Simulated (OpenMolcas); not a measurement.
# One shape, several levels: ClF (chlorine monofluoride)

Wanted: a comparison of 6 runs (B3LYP/6-31G*, BHLYP/cc-pVTZ, M06-L/cc-pVTZ, PBE0/cc-pVTZ, r2SCAN/cc-pVTZ, MP2/cc-pVTZ) of ClF (chlorine monofluoride). 

Program for the calculation: OpenMolcas 26.06.

**Experimental background.**

These values for the free ClF molecule come from reference works and suit a general check of a calculation better than a fine test.

The equilibrium Cl–F distance is given as $1.63$ Å [4], and a second compilation has $1.6281$ Å [5]. The two agree on rounding, and the equilibrium distance can be set directly beside a computed energy minimum.

For the bond dissociation energy, the compiled values are $61.0$ kcal/mol at 298 K [1], $60.5$ kcal/mol [2] and $60.3$ kcal/mol [3], a span of $0.7$ kcal/mol. A static bond energy computed without spin-orbit coupling lies above the 0 K dissociation energy by roughly 2 kcal/mol, about half of it zero-point energy and half the spin-orbit lowering of the free atoms, while the 298 K enthalpy is itself roughly 1 kcal/mol above the 0 K value.

The formation enthalpies agree less well. At 298 K one compilation gives $-13.5$ kcal/mol [10] and another $-50.3$ kJ/mol [11], or about $-12$ kcal/mol; an old value for 0 K is $-12.12 \pm 0.6$ kcal/mol [9]. The quantity hardly changes between these temperatures, so all three can be compared. Taken with the well-known enthalpies of the free atoms, the 298 K bond energy implies about $-13$ kcal/mol, which favours the more negative figure; the other two are doubtful.

The dipole moment is $0.88$ D [4] or $0.89$ D [6], which tests the magnitude of a computed dipole to about a hundredth of a debye.

The quadrupole coupling constant $eqQ$ of $^{35}$Cl is $-146.0$ MHz [8], and the same magnitude appears unsigned in another compilation [7]. A computed field gradient at chlorine must first be converted with a nuclear quadrupole moment, whose adopted value affects the comparison.

Sources

[1] a printed reference work, on bond dissociation energies of gaseous molecules
[2] a printed reference work, on bond properties of heteronuclear diatomic molecules
[3] a printed reference work, on bond lengths and energies of heteronuclear diatomics
[4] a printed reference work, on bond lengths and dipole moments of small molecules
[5] a printed reference work, on bond force constants and lengths of diatomic molecules
[6] a printed reference work, on preparation and properties of halogen fluorides
[7] a printed reference work, on nuclear quadrupole coupling in diatomic halides
[8] a printed reference work, on nuclear quadrupole coupling constants in molecules
[9] a printed reference work, on enthalpies of formation of small gas molecules
[10] a printed reference work, on thermodynamic properties of gaseous interhalogen compounds
[11] a printed reference work, on standard thermodynamic properties of inorganic substances

This is context; the session makes no direct comparison.

**1. The structure to begin with**

The species is ClF (2 atoms), meant as a singlet with charge 0. As SMILES, `FCl`. The F1–Cl2 distance was set to 2.106 Å, away from the relaxed value.

Bond lengths: F1–Cl2 2.106 Å.

**2. A single-point energy at B3LYP/6-31G(d) (spherical functions) (run 1)**

The input, test.inp:

```
&GATEWAY
 BasLib
 $CurrDir
 Coord
 2
 angstrom
 F        0.000000       0.000000      -0.454640
 Cl       0.000000       0.000000       1.650960
 Basis
 6-31Gs
 Group
 NoSym

&SEWARD
 GridInput
 Grid=UltraFine
 End of Grid

&SCF
 KSDFT
 B3LYP
 Thresholds
 1e-10 1e-07 1e-07 1e-05
 PrOrbitals
 1 2
```

The basis set 6-31G* is read from a file made from the Basis Set Exchange's data (not shown).

Command:

```
export MOLCAS_MEM=1860
pymolcas test.inp > test.log
```

Standard output:

```text
--- Start Module: gateway ---
[...]
--- Stop Module: gateway /rc=_RC_ALL_IS_WELL_ ---
--- Start Module: seward ---
[...]
      Basis functions           32
--- Stop Module: seward /rc=_RC_ALL_IS_WELL_ ---
--- Start Module: scf ---
[...]
       Convergence after  13 Iterations
[...]
::    Total KS-DFT energy                            -559.8895993006
[...]
      Total spin, S                                     0.0000000000
[...]
      Total electronic charge=   26.000000
      Total            charge=   -0.000000
[...]
      Dipole Moment (debye):
      Origin of the operator (angstrom)=    0.0000    0.0000    0.9097
                   X= -1.0031E-15               Y= -6.1589E-16               Z=  1.4537E+00           Total=  1.4537E+00
      Quadrupole Moment (debye*angstrom):
[...]
--- Stop Module: scf /rc=_RC_ALL_IS_WELL_ ---
[...]
```

It took 4.2 s on 1 thread of Arm Neoverse V1, shared host; peak memory 0.37 GiB.

**3. A single-point energy at BHLYP/cc-pVTZ (run 2)**

The input, mol.inp:

```
&GATEWAY
BasLib
$CurrDir
Coord
2
bohr
F      0.00000000     0.00000000    -0.85914509
Cl     0.00000000     0.00000000     3.11986224
Basis
cc-pVTZ
Group
NoSym
&SEWARD
GridInput
Grid=UltraFine
End of Grid
&SCF
KSDFT
HYB_GGA_XC_BHANDHLYP
Thresholds
1e-10 1e-07 1e-07 1e-05
PrOrbitals
1 2
```

The basis set cc-pVTZ is read from a file made from the Basis Set Exchange's data (not shown).

Command:

```
export MOLCAS_MEM=1860
pymolcas mol.inp > mol.log
```

Standard output:

```text
--- Start Module: gateway ---
[...]
--- Stop Module: gateway /rc=_RC_ALL_IS_WELL_ ---
--- Start Module: seward ---
[...]
      Basis functions           64
--- Stop Module: seward /rc=_RC_ALL_IS_WELL_ ---
--- Start Module: scf ---
[...]
       Convergence after  14 Iterations
[...]
::    Total KS-DFT energy                            -559.9070606722
[...]
      Total spin, S                                     0.0000000000
[...]
      Total electronic charge=   26.000000
      Total            charge=   -0.000000
[...]
      Dipole Moment (debye):
      Origin of the operator (angstrom)=    0.0000    0.0000    0.9097
                   X=  4.1624E-16               Y=  8.1613E-17               Z=  1.9959E+00           Total=  1.9959E+00
      Quadrupole Moment (debye*angstrom):
[...]
--- Stop Module: scf /rc=_RC_ALL_IS_WELL_ ---
[...]
```

It took 7.2 s on 1 thread of Arm Neoverse V1, shared host; peak memory 0.4 GiB.

**4. The energy at M06-L/cc-pVTZ (run 3)**

The input, mol.inp:

```
&GATEWAY
  BasLib = $CurrDir
  Coord
  2
  angstrom
  F        0.000000       0.000000      -0.454640
  Cl       0.000000       0.000000       1.650960
  Basis = cc-pVTZ
  Group = NoSym

&SEWARD
  GridInput
  Grid=UltraFine
  End of Grid

&SCF
  KSDFT = M06L
  Thresholds = 1e-10 1e-07 1e-07 1e-05
  PrOrbitals = 1 1
```

The basis set cc-pVTZ is read from a file made from the Basis Set Exchange's data (not shown).

Command:

```
export MOLCAS_MEM=1860
pymolcas mol.inp > mol.log
```

Standard output:

```text
--- Start Module: gateway ---
[...]
--- Stop Module: gateway /rc=_RC_ALL_IS_WELL_ ---
--- Start Module: seward ---
[...]
      Basis functions           64
--- Stop Module: seward /rc=_RC_ALL_IS_WELL_ ---
--- Start Module: scf ---
[...]
       Convergence after  15 Iterations
[...]
::    Total KS-DFT energy                            -559.9345888525
[...]
      Total spin, S                                     0.0000000000
[...]
      Total electronic charge=   26.000000
      Total            charge=   -0.000000
[...]
      Dipole Moment (debye):
      Origin of the operator (angstrom)=    0.0000    0.0000    0.9097
                   X= -8.6764E-16               Y=  1.1257E-15               Z=  1.5973E+00           Total=  1.5973E+00
      Quadrupole Moment (debye*angstrom):
[...]
--- Stop Module: scf /rc=_RC_ALL_IS_WELL_ ---
[...]
```

Run time: 9.9 s. Hardware: 1 thread of Arm Neoverse V1, shared host; peak memory 0.4 GiB.

Runs 4 to 5 aren't shown in full; the table further down has their settings and results.

**5. The energy at MP2/cc-pVTZ (run 6)**

The input, run.input:

```
&GATEWAY
  BasLib = $CurrDir
  BasisSet
  F.cc-pVTZ....
  F1 0.000000 0.000000 -0.454640 angstrom
  End of Basis
  BasisSet
  Cl.cc-pVTZ....
  Cl2 0.000000 0.000000 1.650960 angstrom
  End of Basis

&SEWARD

&SCF
  Thresholds = 1e-10 1e-07 1e-07 1e-05
  PrOrbitals = 1 1

&MBPT2
  Frozen = 6
```

The basis set cc-pVTZ is read from a file made from the Basis Set Exchange's data (not shown).

Command:

```
export MOLCAS_MEM=1860
pymolcas run.input > run.log
```

Standard output:

```text
--- Start Module: gateway ---
[...]
--- Stop Module: gateway /rc=_RC_ALL_IS_WELL_ ---
[...]
      Basis functions           64
[...]
--- Start Module: scf ---
[...]
       Convergence after  12 Iterations
[...]
::    Total SCF energy                               -558.8179210855
[...]
      Total spin, S                                     0.0000000000
[...]
      Total electronic charge=   26.000000
      Total            charge=   -0.000000
[...]
      Dipole Moment (debye):
      Origin of the operator (angstrom)=    0.0000    0.0000    0.9097
                   X= -2.8875E-15               Y=  5.8730E-17               Z=  2.3786E+00           Total=  2.3786E+00
      Quadrupole Moment (debye*angstrom):
[...]
--- Stop Module: scf /rc=_RC_ALL_IS_WELL_ ---
--- Start Module: mbpt2 ---
[...]
WARNING!
Default frozen orbitals as non valence orbitals is overwritten by user input.
Default values:   6
[...]
       Reference weight ( Cref**2 )         =        0.86679
::    Total MBPT2 energy                             -559.2920580719
[...]
      Total MBPT2 calculations                           0.08      0.07
--- Stop Module: mbpt2 /rc=_RC_ALL_IS_WELL_ ---
[...]
```

Wall time 2.5 s (1 thread of Arm Neoverse V1, shared host); peak memory 0.4 GiB.

**6. Overview of the runs**

| run | level | integration grid | frozen core orbitals | energy (Eh) | dipole moment (D) of the reference | HOMO energy (eV) | LUMO energy (eV) | wall time |
| --- | --- | --- | --- | --- | --- | --- | --- | --- |
| 1 | B3LYP/6-31G* (spherical functions) | UltraFine | – | -559.889599 | 1.45 | -9.85 | -6.66 | 4.2 s |
| 2 | BHLYP/cc-pVTZ | UltraFine | – | -559.907061 | 2.00 | -12.02 | -5.54 | 7.2 s |
| 3 | M06-L/cc-pVTZ | UltraFine | – | -559.934589 | 1.60 | -9.06 | -7.73 | 9.9 s |
| 4 | PBE0/cc-pVTZ | UltraFine | – | -559.707908 | 1.76 | -10.44 | -6.74 | 6.9 s |
| 5 | r2SCAN/cc-pVTZ | UltraFine | – | -559.888449 | 1.62 | -9.13 | -7.83 | 9.6 s |
| 6 | MP2/cc-pVTZ | – | 6 | -559.292058 | 2.38 | -14.55 | -2.45 | 2.5 s |

**7. Outcome**

```
                                          quantity          value
                               run 6: total energy  -559.29206 Eh
         run 6: dipole moment (mean-field density)         2.38 D
        run 6: HOMO energy (Hartree–Fock orbitals)      -14.55 eV
        run 6: LUMO energy (Hartree–Fock orbitals)       -2.45 eV
      run 6: HOMO–LUMO gap (Hartree–Fock orbitals)       12.10 eV
run 6: correlation energy (6 core orbitals frozen)     -474.1 mEh
```

Over runs 1, 2, 3, 4, 5 the dipole moment (its size) runs from 1.45 D (B3LYP/6-31G*) to 2.00 D (BHLYP/cc-pVTZ). The two ends differ in method and basis. Over runs 1, 2, 3, 4, 5 the HOMO–LUMO gap runs from 1.30 eV (r2SCAN/cc-pVTZ) to 6.49 eV (BHLYP/cc-pVTZ). Totals of different functionals can't be ranked against each other. All runs together took 40 s, the longest 9.9 s.
